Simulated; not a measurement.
# SnSe (GeS type): the structure under pressure, part 3 of 4

Aim: for SnSe (GeS type), follow the structure under pressure.

DFT LDA, scalar-relativistic, plane waves, PAW.

### 4 Cell and atoms relaxed at 7 GPa

It takes the final geometry of step 3.

input.yaml reads:

```yaml
crystal:
  lattice:
    - [10.9954017838, 0.0, 0.0]
    - [0.0, 4.0422292656, 0.0]
    - [0.0, 0.0, 4.1177535776]
  atoms:
    - { symbol: Sn, position: [0.1161378875, 0.25, 0.9521025619] }
    - { symbol: Sn, position: [0.8838621125, 0.75, 0.0478974381] }
    - { symbol: Sn, position: [0.3838621125, 0.75, 0.4521025619] }
    - { symbol: Sn, position: [0.6161378875, 0.25, 0.5478974381] }
    - { symbol: Se, position: [0.8604835637, 0.25, 0.5142492534] }
    - { symbol: Se, position: [0.1395164363, 0.75, 0.4857507466] }
    - { symbol: Se, position: [0.6395164363, 0.75, 0.0142492534] }
    - { symbol: Se, position: [0.3604835637, 0.25, 0.9857507466] }
scf:
  occupations: { method: gaussian, width: 0.03 }
output:
  forces: true
  stress: true
  eigenvalues: true
hamiltonian:
  xc: lda
basis:
  ecutwfc: 500
kpoints:
  mp_grid: { grid: [4, 12, 12] }
relax:
  f_tol: 0.002
  max_steps: 60
  cell: { stress_tol: 0.02, p_target: 7 }
```

Command:

```
$ dft run input.yaml --threads 3 --pin off --max-ram 8192MiB --backend cpu --events-out ev --progress --plain --runs-dir out
```

Output:

```text
Warning: RAYON_NUM_THREADS=3 ignored (pool sized by the plan → 3); use --threads N
Engine: dft, x86_64-unknown-linux-gnu
Pseudopotentials: kind: paw
Pseudopotential: Sn, paw, valence charge 14, recommended cutoff 420 eV (normal), Sn.paw
Pseudopotential: Se, paw, valence charge 16, recommended cutoff 420 eV (normal), Se.paw
Functional definition: SPW92
  exchange = slater_x
  correlation = pw_c
Crystal: 8 atoms, lattice volume = 183.017 Å³
Basis set: ecut = 500 eV, 4681 PW (Γ)
Bands: 72, of which v1, the nominal top of the filled ones, is band 60 counted from 1 (59 counted from 0)
Symmetry: 8 space group operations
Space group: Pnma (ITA 62), of the structure as read, at distance tolerance 5.7e-5 Å
k-points: 147 of 576
Non-local potential: Sn, projectors of the file, l = 0: 2, l = 1: 2, l = 2: 2, l = 3: 2
Non-local potential: Se, projectors of the file, l = 0: 2, l = 1: 2, l = 2: 3, l = 3: 1
PAW form: soft (Blöchl's): semilocal exchange-correlation on the pseudo side does not see the compensation charge
PAW frozen core: Sn, regenerated for the run's functional, and the local potential with it (the file was generated under x = pbe(κ = 0.804, μ = 0.2195149727645171), c = pbe(β = 0.06672455060314922))
PAW frozen core: Se, regenerated for the run's functional, and the local potential with it (the file was generated under x = pbe(κ = 0.804, μ = 0.2195149727645171), c = pbe(β = 0.06672455060314922))
PAW one-centre angular grid: Sn, 590 points (default); XC on 64 Gauss nodes
PAW one-centre angular grid: Se, 590 points (default); XC on 64 Gauss nodes
Initial density: superposition of atomic densities (neutral atoms: chi_scale 0, normalization atom), corrected by the library's trained network
Initial wavefunctions: pseudopotential atomic-orbital guess
Functional: x = slater, c = lda
SCF iter   1: F=—  HF=-45054.394142 eV  |F-HF|=—  |Δ(HF+E_count)|=         —  Δρ=5.90e-3  dr2=3.03e-2  ethr=1.77e-3  ⟨swp⟩=6.4  Hψ=41275  notcnv=0  defer=84
preconditioner: auto → Resta (q_TF=auto, 2.543 Å⁻¹)  ε∞=3.1  [insulator: Δε(μ)=0.069 eV  Ē_g=17.079 eV  σ=0.030 eV  W_gap=0.64  n_scr=56 (ndim 8)  ℏωp=24.6 eV  f_vac=0.000  D(μ)=0.26/eV (n_scr^D=0)  ε∞_Penn≈3.1]
SCF iter   2: F=—  HF=-45054.376179 eV  |F-HF|=—  |Δ(HF+E_count)|=   1.80e-2  Δρ=2.82e-3  dr2=6.92e-3  ethr=2.52e-5  ⟨swp⟩=2.4  Hψ=18411  notcnv=0  defer=887
SCF iter   3: F=—  HF=-45054.373868 eV  |F-HF|=—  |Δ(HF+E_count)|=   2.31e-3  Δρ=4.81e-4  dr2=4.98e-4  ethr=5.76e-6  ⟨swp⟩=2.0  Hψ=12976  notcnv=0  defer=887
SCF iter   4: F=—  HF=-45054.373738 eV  |F-HF|=—  |Δ(HF+E_count)|=   1.29e-4  Δρ=1.65e-4  dr2=3.97e-5  ethr=4.15e-7  ⟨swp⟩=2.0  Hψ=15578  notcnv=0  defer=887
SCF iter   5: F=—  HF=-45054.373757 eV  |F-HF|=—  |Δ(HF+E_count)|=   1.88e-5  Δρ=2.95e-5  dr2=1.59e-6  ethr=3.31e-8  ⟨swp⟩=2.0  Hψ=18518  notcnv=0  defer=887
SCF iter   6: F=—  HF=-45054.373756 eV  |F-HF|=—  |Δ(HF+E_count)|=   6.61e-7  Δρ=1.73e-5  dr2=4.63e-7  ethr=1.32e-9  ⟨swp⟩=2.0  Hψ=18518  notcnv=0  defer=887
SCF iter   7: F=-45054.373756 eV  HF=-45054.373756 eV  |F-HF|=1.06e-8  |Δ(HF+E_count)|=   3.11e-7  Δρ=2.22e-6  dr2=1.06e-8  ethr=8.33e-11  ⟨swp⟩=8.6  Hψ=53853  notcnv=0
SCF 1 converged in 7 iterations: F = -45054.373756 eV  dr2 = 1.06e-8
relax step   1: F+E_penalty+E_count = -45054.37375611 eV  Δ(F+E_penalty+E_count) = +0.000e0 eV  max|allowed force component| = 1.680e-4 eV/Å  Δτ_max = 0.0000 Å  P = +5.000 GPa  Ω = 183.017 Å³  (7 SCF iters, dr2 threshold 1.00e-7 eV, accepted)
Crystal: 8 atoms, lattice volume = 167.448 Å³
Basis set: ecut = 500 eV, 4267 PW (Γ)
Initial density: handed on by an earlier stage of this run
Initial wavefunctions: those handed on with the density
iter 1 solved again at ethr=5.43e-5 eV; its pass at ethr=3.10e-3 eV (dr2=6.52e-2 eV) is discarded
SCF iter   1: F=—  HF=-45053.509818 eV  |F-HF|=—  |Δ(HF+E_count)|=         —  Δρ=5.09e-3  dr2=6.61e-2  ethr=5.43e-5  ⟨swp⟩=2.9  Hψ=50913  notcnv=0
preconditioner: auto → Resta (q_TF=auto, 2.581 Å⁻¹)  ε∞=3.2  [insulator: Δε(μ)=0.038 eV  Ē_g=17.477 eV  σ=0.030 eV  W_gap=0.59  n_scr=56 (ndim 8)  ℏωp=25.7 eV  f_vac=0.000  D(μ)=0.38/eV (n_scr^D=2)  ε∞_Penn≈3.2]
SCF iter   2: F=—  HF=-45053.493280 eV  |F-HF|=—  |Δ(HF+E_count)|=   1.65e-2  Δρ=2.50e-3  dr2=1.31e-2  ethr=5.43e-5  ⟨swp⟩=2.9  Hψ=15417  notcnv=0
SCF iter   3: F=—  HF=-45053.489362 eV  |F-HF|=—  |Δ(HF+E_count)|=   3.92e-3  Δρ=4.61e-4  dr2=4.98e-4  ethr=1.09e-5  ⟨swp⟩=2.1  Hψ=14363  notcnv=0
SCF iter   4: F=—  HF=-45053.489329 eV  |F-HF|=—  |Δ(HF+E_count)|=   3.32e-5  Δρ=1.29e-4  dr2=2.70e-5  ethr=4.15e-7  ⟨swp⟩=2.0  Hψ=13081  notcnv=0
SCF iter   5: F=—  HF=-45053.489323 eV  |F-HF|=—  |Δ(HF+E_count)|=   5.26e-6  Δρ=1.99e-5  dr2=7.58e-7  ethr=2.25e-8  ⟨swp⟩=2.1  Hψ=18989  notcnv=0
SCF iter   6: F=-45053.489323 eV  HF=-45053.489323 eV  |F-HF|=1.34e-7  |Δ(HF+E_count)|=   4.58e-7  Δρ=9.05e-6  dr2=1.46e-7  ethr=6.31e-10  ⟨swp⟩=6.9  Hψ=47596  notcnv=0
SCF 2 converged in 6 iterations: F = -45053.489323 eV  dr2 = 1.46e-7
relax step   2: F+E_penalty+E_count = -45053.48932278 eV  Δ(F+E_penalty+E_count) = +8.844e-1 eV  max|allowed force component| = 3.520e-1 eV/Å  Δτ_max = 0.0722 Å  P = +12.661 GPa  Ω = 167.448 Å³  energy of the carried Pulay correction = +1.022e-3 eV  (6 SCF iters, dr2 threshold 8.00e-7 eV, rejected (line search))
Crystal: 8 atoms, lattice volume = 179.074 Å³
Basis set: ecut = 500 eV, 4579 PW (Γ)
iter 1 solved again at ethr=4.09e-5 eV; its pass at ethr=3.10e-3 eV (dr2=4.91e-2 eV) is discarded
SCF iter   1: F=—  HF=-45054.245628 eV  |F-HF|=—  |Δ(HF+E_count)|=         —  Δρ=4.54e-3  dr2=4.81e-2  ethr=4.09e-5  ⟨swp⟩=2.9  Hψ=52987  notcnv=0
preconditioner: auto → Kerker (q_TF=auto, 2.552 Å⁻¹)  [metal: Δε(μ)=0.017 eV  Ē_g=17.214 eV  σ=0.030 eV  W_gap=0.30  n_scr=56 (ndim 8)  ℏωp=24.8 eV  f_vac=0.000  D(μ)=0.54/eV (n_scr^D=2)]
SCF iter   2: F=—  HF=-45054.236294 eV  |F-HF|=—  |Δ(HF+E_count)|=   9.33e-3  Δρ=2.51e-3  dr2=1.96e-2  ethr=4.01e-5  ⟨swp⟩=2.1  Hψ=12361  notcnv=0
SCF iter   3: F=—  HF=-45054.230932 eV  |F-HF|=—  |Δ(HF+E_count)|=   5.36e-3  Δρ=5.37e-4  dr2=1.55e-3  ethr=1.63e-5  ⟨swp⟩=2.8  Hψ=18504  notcnv=0
SCF iter   4: F=—  HF=-45054.230593 eV  |F-HF|=—  |Δ(HF+E_count)|=   3.40e-4  Δρ=2.12e-4  dr2=1.59e-4  ethr=1.29e-6  ⟨swp⟩=3.0  Hψ=19439  notcnv=0
SCF iter   5: F=—  HF=-45054.230527 eV  |F-HF|=—  |Δ(HF+E_count)|=   6.58e-5  Δρ=8.64e-5  dr2=2.42e-5  ethr=1.32e-7  ⟨swp⟩=2.0  Hψ=19403  notcnv=0
SCF iter   6: F=—  HF=-45054.230519 eV  |F-HF|=—  |Δ(HF+E_count)|=   7.32e-6  Δρ=4.21e-5  dr2=4.63e-6  ethr=2.02e-8  ⟨swp⟩=2.0  Hψ=19405  notcnv=0
SCF iter   7: F=—  HF=-45054.230568 eV  |F-HF|=—  |Δ(HF+E_count)|=   4.81e-5  Δρ=1.10e-5  dr2=3.67e-7  ethr=3.86e-9  ⟨swp⟩=2.0  Hψ=19406  notcnv=0
SCF iter   8: F=—  HF=-45054.230568 eV  |F-HF|=—  |Δ(HF+E_count)|=   2.18e-8  Δρ=2.97e-6  dr2=3.38e-8  ethr=3.06e-10  ⟨swp⟩=2.0  Hψ=12821  notcnv=0
SCF iter   9: F=—  HF=-45054.230568 eV  |F-HF|=—  |Δ(HF+E_count)|=   5.74e-9  Δρ=9.60e-7  dr2=2.32e-9  ethr=2.82e-11  ⟨swp⟩=2.0  Hψ=12629  notcnv=0
SCF iter  10: F=—  HF=-45054.230568 eV  |F-HF|=—  |Δ(HF+E_count)|=  3.57e-10  Δρ=3.28e-7  dr2=2.79e-10  ethr=1.93e-12  ⟨swp⟩=2.0  Hψ=16464  notcnv=0
SCF iter  11: F=—  HF=-45054.230568 eV  |F-HF|=—  |Δ(HF+E_count)|=  1.24e-10  Δρ=1.21e-7  dr2=3.87e-11  ethr=1.00e-12  ⟨swp⟩=2.0  Hψ=16432  notcnv=0
SCF iter  12: F=-45054.230568 eV  HF=-45054.230568 eV  |F-HF|=7.28e-12  |Δ(HF+E_count)|=  7.28e-12  Δρ=4.07e-8  dr2=4.02e-12  ethr=1.00e-12  ⟨swp⟩=6.0  Hψ=38827  notcnv=0
SCF 3 converged in 12 iterations: F = -45054.230568 eV  dr2 = 4.02e-12
relax step   3: F+E_penalty+E_count = -45054.23056758 eV  Δ(F+E_penalty+E_count) = +1.432e-1 eV  max|allowed force component| = 1.350e-2 eV/Å  Δτ_max = 0.0121 Å  P = +6.671 GPa  Ω = 179.074 Å³  energy of the carried Pulay correction = +2.528e-4 eV  (12 SCF iters, accepted)
[... from here on, the SCF cycles and remarks between the steps are left out ...]
relax step   4: F+E_penalty+E_count = -45054.19172287 eV  Δ(F+E_penalty+E_count) = +3.884e-2 eV  max|allowed force component| = 2.336e-2 eV/Å  Δτ_max = 0.0696 Å  P = +7.013 GPa  Ω = 178.103 Å³  energy of the carried Pulay correction = +3.159e-4 eV  (6 SCF iters, dr2 threshold 2.86e-7 eV, accepted)
relax step   5: F+E_penalty+E_count = -45054.17912744 eV  Δ(F+E_penalty+E_count) = +1.260e-2 eV  max|allowed force component| = 2.261e-2 eV/Å  Δτ_max = 0.0432 Å  P = +7.127 GPa  Ω = 177.803 Å³  energy of the carried Pulay correction = +3.356e-4 eV  (6 SCF iters, dr2 threshold 1.56e-7 eV, accepted)
relax step   6: F+E_penalty+E_count = -45054.17984596 eV  Δ(F+E_penalty+E_count) = -7.185e-4 eV  max|allowed force component| = 2.203e-2 eV/Å  Δτ_max = 0.0062 Å  P = +7.121 GPa  Ω = 177.810 Å³  energy of the carried Pulay correction = +3.357e-4 eV  (4 SCF iters, dr2 threshold 1.35e-7 eV, accepted)
relax step   7: F+E_penalty+E_count = -45054.18600215 eV  Δ(F+E_penalty+E_count) = -6.156e-3 eV  max|allowed force component| = 1.247e-3 eV/Å  Δτ_max = 0.0129 Å  P = +7.002 GPa  Ω = 177.945 Å³  energy of the carried Pulay correction = +3.271e-4 eV  (5 SCF iters, dr2 threshold 8.21e-8 eV, accepted)
relax step   8: F+E_penalty+E_count = -45054.18513923 eV  Δ(F+E_penalty+E_count) = +8.629e-4 eV  max|allowed force component| = 2.199e-3 eV/Å  Δτ_max = 0.0160 Å  P = +7.001 GPa  Ω = 177.924 Å³  energy of the carried Pulay correction = +3.287e-4 eV  (9 SCF iters, accepted)
relax step   9: F+E_penalty+E_count = -45054.18613114 eV  Δ(F+E_penalty+E_count) = -9.919e-4 eV  max|allowed force component| = 1.542e-3 eV/Å  Δτ_max = 0.0152 Å  P = +6.987 GPa  Ω = 177.946 Å³  energy of the carried Pulay correction = +3.273e-4 eV  (7 SCF iters, dr2 threshold 2.52e-9 eV, accepted)
relax step  10: F+E_penalty+E_count = -45054.18361077 eV  Δ(F+E_penalty+E_count) = +2.520e-3 eV  max|allowed force component| = 1.517e-3 eV/Å  Δτ_max = 0.0162 Å  P = +7.005 GPa  Ω = 177.888 Å³  energy of the carried Pulay correction = +3.310e-4 eV  (6 SCF iters, dr2 threshold 3.71e-9 eV, accepted)
relax step  11: F+E_penalty+E_count = -45054.18375354 eV  Δ(F+E_penalty+E_count) = -1.428e-4 eV  max|allowed force component| = 6.511e-4 eV/Å  Δτ_max = 0.0093 Å  P = +7.002 GPa  Ω = 177.891 Å³  energy of the carried Pulay correction = +3.308e-4 eV  (6 SCF iters, dr2 threshold 1.43e-9 eV, accepted)
relax step  12: F+E_penalty+E_count = -45054.18366758 eV  Δ(F+E_penalty+E_count) = +8.595e-5 eV  max|allowed force component| = 5.904e-4 eV/Å  Δτ_max = 0.0061 Å  P = +7.002 GPa  Ω = 177.889 Å³  energy of the carried Pulay correction = +3.309e-4 eV  (8 SCF iters, accepted)
relax step  13: F+E_penalty+E_count = -45054.18402487 eV  Δ(F+E_penalty+E_count) = -3.573e-4 eV  max|allowed force component| = 1.141e-3 eV/Å  Δτ_max = 0.0029 Å  P = +6.995 GPa  Ω = 177.897 Å³  energy of the carried Pulay correction = +3.304e-4 eV  (8 SCF iters, accepted)
Initial wavefunctions: pseudopotential atomic-orbital guess (no wavefunctions were taken with the density)
iter 1 solved again at ethr=3.28e-7 eV; its pass at ethr=3.10e-3 eV (dr2=3.93e-4 eV) is discarded
SCF iter   1: F=—  HF=-45054.183720 eV  |F-HF|=—  |Δ(HF+E_count)|=         —  Δρ=1.27e-5  dr2=2.47e-8  ethr=3.28e-7  ⟨swp⟩=3.1  Hψ=65223  notcnv=0
eigensolver tolerance schedule: the retry pair's looser diagonalisation over-reported the residual by 15929.14 of it (diagonalisation noise at an unbounded share of the residual, at the tolerance the schedule requests for it); recorded, not acted on — ethr = c·dr2/N_el stays at c = 1.0e-1
SCF iter   2: F=—  HF=-45054.183704 eV  |F-HF|=—  |Δ(HF+E_count)|=   1.60e-5  Δρ=6.72e-6  dr2=7.30e-9  ethr=2.06e-11  ⟨swp⟩=3.5  Hψ=23390  notcnv=0
SCF iter   3: F=—  HF=-45054.183704 eV  |F-HF|=—  |Δ(HF+E_count)|=   1.61e-8  Δρ=1.76e-6  dr2=6.50e-10  ethr=6.09e-12  ⟨swp⟩=1.0  Hψ=10584  notcnv=0
SCF iter   4: F=—  HF=-45054.183704 eV  |F-HF|=—  |Δ(HF+E_count)|=  9.39e-10  Δρ=1.32e-7  dr2=1.36e-11  ethr=1.00e-12  ⟨swp⟩=1.0  Hψ=10584  notcnv=0
SCF iter   5: F=-45054.183704 eV  HF=-45054.183704 eV  |F-HF|=1.46e-11  |Δ(HF+E_count)|=  7.28e-12  Δρ=2.10e-8  dr2=7.20e-13  ethr=1.00e-12  ⟨swp⟩=5.8  Hψ=41114  notcnv=0
SCF 14 converged in 5 iterations: F = -45054.183704 eV  dr2 = 7.20e-13
relax step  14: F+E_penalty+E_count = -45054.18370413 eV  Δ(F+E_penalty+E_count) = +3.207e-4 eV  max|allowed force component| = 1.143e-3 eV/Å  Δτ_max = 0.0000 Å  P = +6.994 GPa  Ω = 177.897 Å³  stress off target by 5.94e-3 GPa  SCF on the basis re-selected at this cell (its energy is not comparable with the rows above)  (5 SCF iters)
basis re-selected at this cell: Δ(F+E_penalty+E_count) = +3.207e-4 eV, ΔP = -0.001 GPa vs the last step (what re-selecting the basis moved, of the pressure what is left beyond the Pulay correction that the steps carried, after the strain that the cell walked since its last selection, with what the two solves' SCF thresholds leave and, on support functions, any second-order correction that the steps lacked; it is no measure of the basis error at this ecutwfc). The dense FFT grid was sized anew with the basis: this SCF ran on 80×30×30 points, the steps before it on 81×30×32, so part of this shift can come from that change (see relax.cell in the input reference). This SCF's stress stands 5.94e-3 GPa from its target on what of the cell is left free (relax.cell.stress_tol is 2.00e-2 GPa) and its largest allowed force component is 1.14e-3 eV/Å (relax.f_tol is 2.00e-3 eV/Å): within both
SCF converged after 5 iterations
Free energy (F): -45054.183704 eV
Harris-Foulkes:  -45054.183704 eV  (|F-HF|=1.46e-11)
Internal energy: -45054.183404 eV  (E = F + TS)
E sigma→0 (E₀):  -45054.183554 eV
Entropy (-TS):   -0.000300 eV (-0.037 meV/atom)
Fermi energy:    11.695977 eV
--- Per-component energies (eV) ---
  E_band       = -1612.333489
  E_kinetic    = 1240.271010
  E_local      = -11841.634614  (includes V_loc(G=0)·N_el)
  E_nonlocal   = -2469.297846
  E_hartree    = 6405.508285
  E_xc         = -1942.322906
  E_vxc        = -802.683517  (∫ρ·V_xc dr)
  E_paw        = -23277.378972  (= ΣΔE_a)
  E_vpaw       = -550.004144  (= ΣTr[D̂ρ^β])
  E_aug_tail   = -0.000886  (compensation charges beyond the density's cutoff)
  E_ewald      = -13179.896518
  E_core_change = 10.569042  (= ΣΔE_core)
  E_smearing   = -0.000300  (= −TS)
  E_closure    = -0.000000  (closes the sum)
  Σ components = -45054.183704   (vs F -45054.183704, Δ=0.00e0)
--- Forces (eV/Å), atoms counted from 1 ---
  atom   1  Sn     0.00114296     0.00000000     0.00002480
  atom   2  Sn    -0.00114296     0.00000000    -0.00002480
  atom   3  Sn    -0.00114296     0.00000000     0.00002480
  atom   4  Sn     0.00114296     0.00000000    -0.00002480
  atom   5  Se    -0.00074764     0.00000000     0.00006922
  atom   6  Se     0.00074764     0.00000000    -0.00006922
  atom   7  Se     0.00074764     0.00000000     0.00006922
  atom   8  Se    -0.00074764     0.00000000    -0.00006922
  max |Σ_I F_I| component: 5.53e-18 eV/Å
--- Stress (GPa, compression-positive) ---
        6.994075       0.000000       0.000000
        0.000000       6.994998      -0.000000
        0.000000      -0.000000       6.994057
  P = ⅓ Tr σ = 6.9944 GPa (69.944 kbar)
--- Band table (eV; the first three rows and the last of 147) ---
  k-point 0: bands = ["-36.2490", "-36.2489", "-36.2486", "-36.2486", "-36.2455", "-36.2454", "-36.2453", "-36.2452", "-36.2380", "-36.2379", "-36.2379", "-36.2378", "-36.2377", "-36.2377", "-36.2374", "-36.2372", "-36.2363", "-36.2358", "-36.2356", "-36.2351", "-9.8429", "-9.8333", "-9.8280", "-9.8144", "-9.8126", "-9.8112", "-9.7980", "-9.7913", "-9.7751", "-9.7720", "-9.7690", "-9.7685", "-9.7683", "-9.7518", "-9.7516", "-9.7434", "-9.7298", "-9.7111", "-9.6828", "-9.6648", "-3.3263", "-2.7429", "-2.0722", "-1.1367", "3.9885", "5.1181", "5.6497", "6.5025", "6.5283", "7.2223", "7.3633", "7.9970", "8.1364", "8.4064", "8.5477", "9.4741", "9.6334", "10.0098", "10.6721", "10.8469", "11.6211", "14.7955", "15.0229", "15.2411", "15.3090", "15.3136", "16.0999", "16.3131", "16.5230", "16.9424", "17.2727", "17.3302"]
  k-point 1: bands = ["-36.2490", "-36.2489", "-36.2487", "-36.2486", "-36.2454", "-36.2453", "-36.2453", "-36.2452", "-36.2380", "-36.2379", "-36.2379", "-36.2378", "-36.2377", "-36.2377", "-36.2374", "-36.2372", "-36.2363", "-36.2358", "-36.2356", "-36.2351", "-9.8418", "-9.8310", "-9.8277", "-9.8128", "-9.8126", "-9.8118", "-9.7987", "-9.7924", "-9.7760", "-9.7700", "-9.7695", "-9.7695", "-9.7677", "-9.7529", "-9.7500", "-9.7435", "-9.7298", "-9.7120", "-9.6824", "-9.6650", "-3.2811", "-2.7023", "-2.0460", "-1.1336", "3.7787", "5.1206", "5.4367", "6.0741", "6.3756", "7.3641", "7.4290", "8.1881", "8.1973", "8.6070", "8.9065", "9.3749", "9.6785", "10.2289", "10.6831", "10.8447", "11.5961", "14.8560", "14.9181", "15.0057", "15.0873", "15.4640", "16.0683", "16.1241", "16.3636", "16.8291", "16.8960", "17.0043"]
  k-point 2: bands = ["-36.2490", "-36.2489", "-36.2487", "-36.2486", "-36.2454", "-36.2453", "-36.2452", "-36.2451", "-36.2380", "-36.2379", "-36.2379", "-36.2378", "-36.2377", "-36.2377", "-36.2374", "-36.2373", "-36.2362", "-36.2358", "-36.2356", "-36.2351", "-9.8388", "-9.8272", "-9.8249", "-9.8135", "-9.8127", "-9.8086", "-9.8005", "-9.7955", "-9.7785", "-9.7729", "-9.7705", "-9.7659", "-9.7645", "-9.7558", "-9.7458", "-9.7440", "-9.7297", "-9.7144", "-9.6811", "-9.6657", "-3.1481", "-2.5832", "-1.9761", "-1.1317", "3.2883", "4.8323", "4.9752", "5.6612", "5.9711", "7.6234", "7.6694", "8.3770", "8.6160", "8.7781", "9.3115", "9.8030", "9.8269", "10.5552", "10.6327", "10.8275", "11.6909", "14.0321", "14.1716", "15.0149", "15.3721", "15.3832", "15.5151", "15.9516", "16.1826", "16.2408", "16.6342", "16.8977"]
  k-point 146: bands = ["-36.2489", "-36.2489", "-36.2489", "-36.2489", "-36.2449", "-36.2449", "-36.2449", "-36.2449", "-36.2377", "-36.2377", "-36.2377", "-36.2377", "-36.2376", "-36.2376", "-36.2376", "-36.2376", "-36.2357", "-36.2357", "-36.2357", "-36.2357", "-9.8482", "-9.8482", "-9.8482", "-9.8482", "-9.8077", "-9.8077", "-9.8077", "-9.8077", "-9.7508", "-9.7508", "-9.7508", "-9.7508", "-9.7405", "-9.7405", "-9.7405", "-9.7405", "-9.7074", "-9.7074", "-9.7074", "-9.7074", "-1.3299", "-1.3299", "-1.3299", "-1.3299", "4.4105", "4.4105", "4.4105", "4.4105", "5.9269", "5.9269", "5.9269", "5.9269", "6.6379", "6.6379", "6.6379", "6.6379", "9.7412", "9.7412", "9.7412", "9.7412", "13.7720", "13.7720", "13.7720", "13.7720", "17.3252", "17.3252", "17.3252", "17.3252", "18.4852", "18.4852", "18.4852", "18.4852"]
--- Relaxed structure (13 steps of the walk, 12 accepted, 1 SCFs on fresh bases) ---
  F+E_penalty+E_count = -45054.18370413 eV   max|allowed force component| = 1.143e-3 eV/Å   (the final SCF, on the basis selected at the relaxed cell)
  cell:  # Å, volume = 177.8969 Å³
    - [10.910680846604851, 0.0, 0.0]
    - [0.0, 4.017101470777484, 0.0]
    - [0.0, 0.0, 4.058856523288466]
  atoms:
    - { symbol: Sn, position: [0.11640054018173647, 0.25, 0.9999033521405851] }
    - { symbol: Sn, position: [0.8835994598182634, 0.7500000000000001, 9.664785941521302e-5] }
    - { symbol: Sn, position: [0.3835994598182636, 0.7500000000000001, 0.49990335214058473] }
    - { symbol: Sn, position: [0.6164005401817365, 0.25, 0.5000966478594153] }
    - { symbol: Se, position: [0.8615392824416934, 0.25, 0.5000244200024724] }
    - { symbol: Se, position: [0.13846071755830655, 0.7500000000000001, 0.49997557999752795] }
    - { symbol: Se, position: [0.6384607175583067, 0.7500000000000001, 2.442000247229195e-5] }
    - { symbol: Se, position: [0.3615392824416935, 0.25, 0.9999755799975276] }
```

It took 5.8 min on 3 threads of Intel Xeon 6975P-C (Granite Rapids), shared host; peak memory 1.9 GiB.

The steps of the relaxation:

```
step  E - E(step 1) (eV/cell)  largest force component (eV/Å)  pressure (GPa)  volume (Å³)
   1                   0.0000                          0.0002            5.00       183.02
   2                   0.8844                          0.3520           12.66       167.45
   3                   0.1432                          0.0135            6.67       179.07
   4                   0.1820                          0.0234            7.01       178.10
   5                   0.1946                          0.0226            7.13       177.80
   6                   0.1939                          0.0220            7.12       177.81
   7                   0.1878                          0.0012            7.00       177.95
   8                   0.1886                          0.0022            7.00       177.92
   9                   0.1876                          0.0015            6.99       177.95
  10                   0.1901                          0.0015            7.00       177.89
  11                   0.1900                          0.0007            7.00       177.89
  12                   0.1901                          0.0006            7.00       177.89
  13                   0.1897                          0.0011            7.00       177.90
  14                   0.1901                          0.0011            6.99       177.90
```

Step 1 is the start. Step 14 repeats the geometry before it on a plane-wave basis chosen anew for that cell, so its energy need not be comparable with the rows above. Step 2 was tried and not accepted.

«Before» is this run's own start.

|  | before | after | change |
| --- | --- | --- | --- |
| a (Å) | 10.995 | 10.911 | -0.8 % |
| b (Å) | 4.042 | 4.017 | -0.6 % |
| c (Å) | 4.118 | 4.059 | -1.4 % |
| volume (Å³/atom) | 22.88 | 22.24 | -2.8 % |
| shortest distance (Å) | 2.690 | 2.675 | -0.6 % |
| space group (0.01 Å) | Pnma | Cmcm | changed |

Forces and stress were held to the start's 8 operations: a distortion of lower symmetry was not tested.

[end of part 3 of 4]
